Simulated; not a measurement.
# LiAu: other elements on the same sites

Program: an electronic-structure code. Level of theory: DFT PBE, scalar-relativistic, plane waves, PAW. These are calculated values, not measurements.

## (1) The structure to begin with

It takes space group Pm-3m (No. 221, cubic). Conventional cell: a = 3.123 Å, b = 3.123 Å, c = 3.123 Å, α = 90.00°, β = 90.00°, γ = 90.00°. Around Li (site symmetry m-3m) lie 8 Au at 2.70 Å. Au (site symmetry m-3m) is surrounded by 8 Li at 2.70 Å.

Coordinates:

```
CELL_PARAMETERS angstrom
3.12298 0.00000 0.00000
0.00000 3.12298 0.00000
0.00000 0.00000 3.12298
ATOMIC_POSITIONS crystal
Li 0.00000 0.00000 0.00000
Au 0.50000 0.50000 0.50000
```

It goes back to a database entry, which need not be the stable form.

It is the result of an earlier relaxation at this level (volume 15.23 Å³/atom; gap on the mesh: none (metal)).

## (2) Swap Li → Rb

RbAu starts from the relaxed positions of LiAu, with all lengths scaled by 1.228 from the atoms' radii.

## (3) A first look on a coarse mesh (RbAu)

Contents of input.yaml:

```yaml
crystal:
  lattice:
    - [3.8357113078, 0.0, 0.0]
    - [0.0, 3.8357113078, 0.0]
    - [0.0, 0.0, 3.8357113078]
  atoms:
    - { symbol: Rb, position: [0.0, 0.0, 0.0] }
    - { symbol: Au, position: [0.5, 0.5, 0.5] }
basis:
  ecutwfc: 420
kpoints:
  mp_grid: { grid: [6, 6, 6] }
hamiltonian:
  xc: pbe
scf:
  occupations: { method: gaussian, width: 0.1 }
output:
  forces: true
  stress: true
  eigenvalues: true
```

What time and memory should one allow on 1 thread of an Arm CPU, shared host?

About 1.3 s, with a peak of 0.29 GiB.
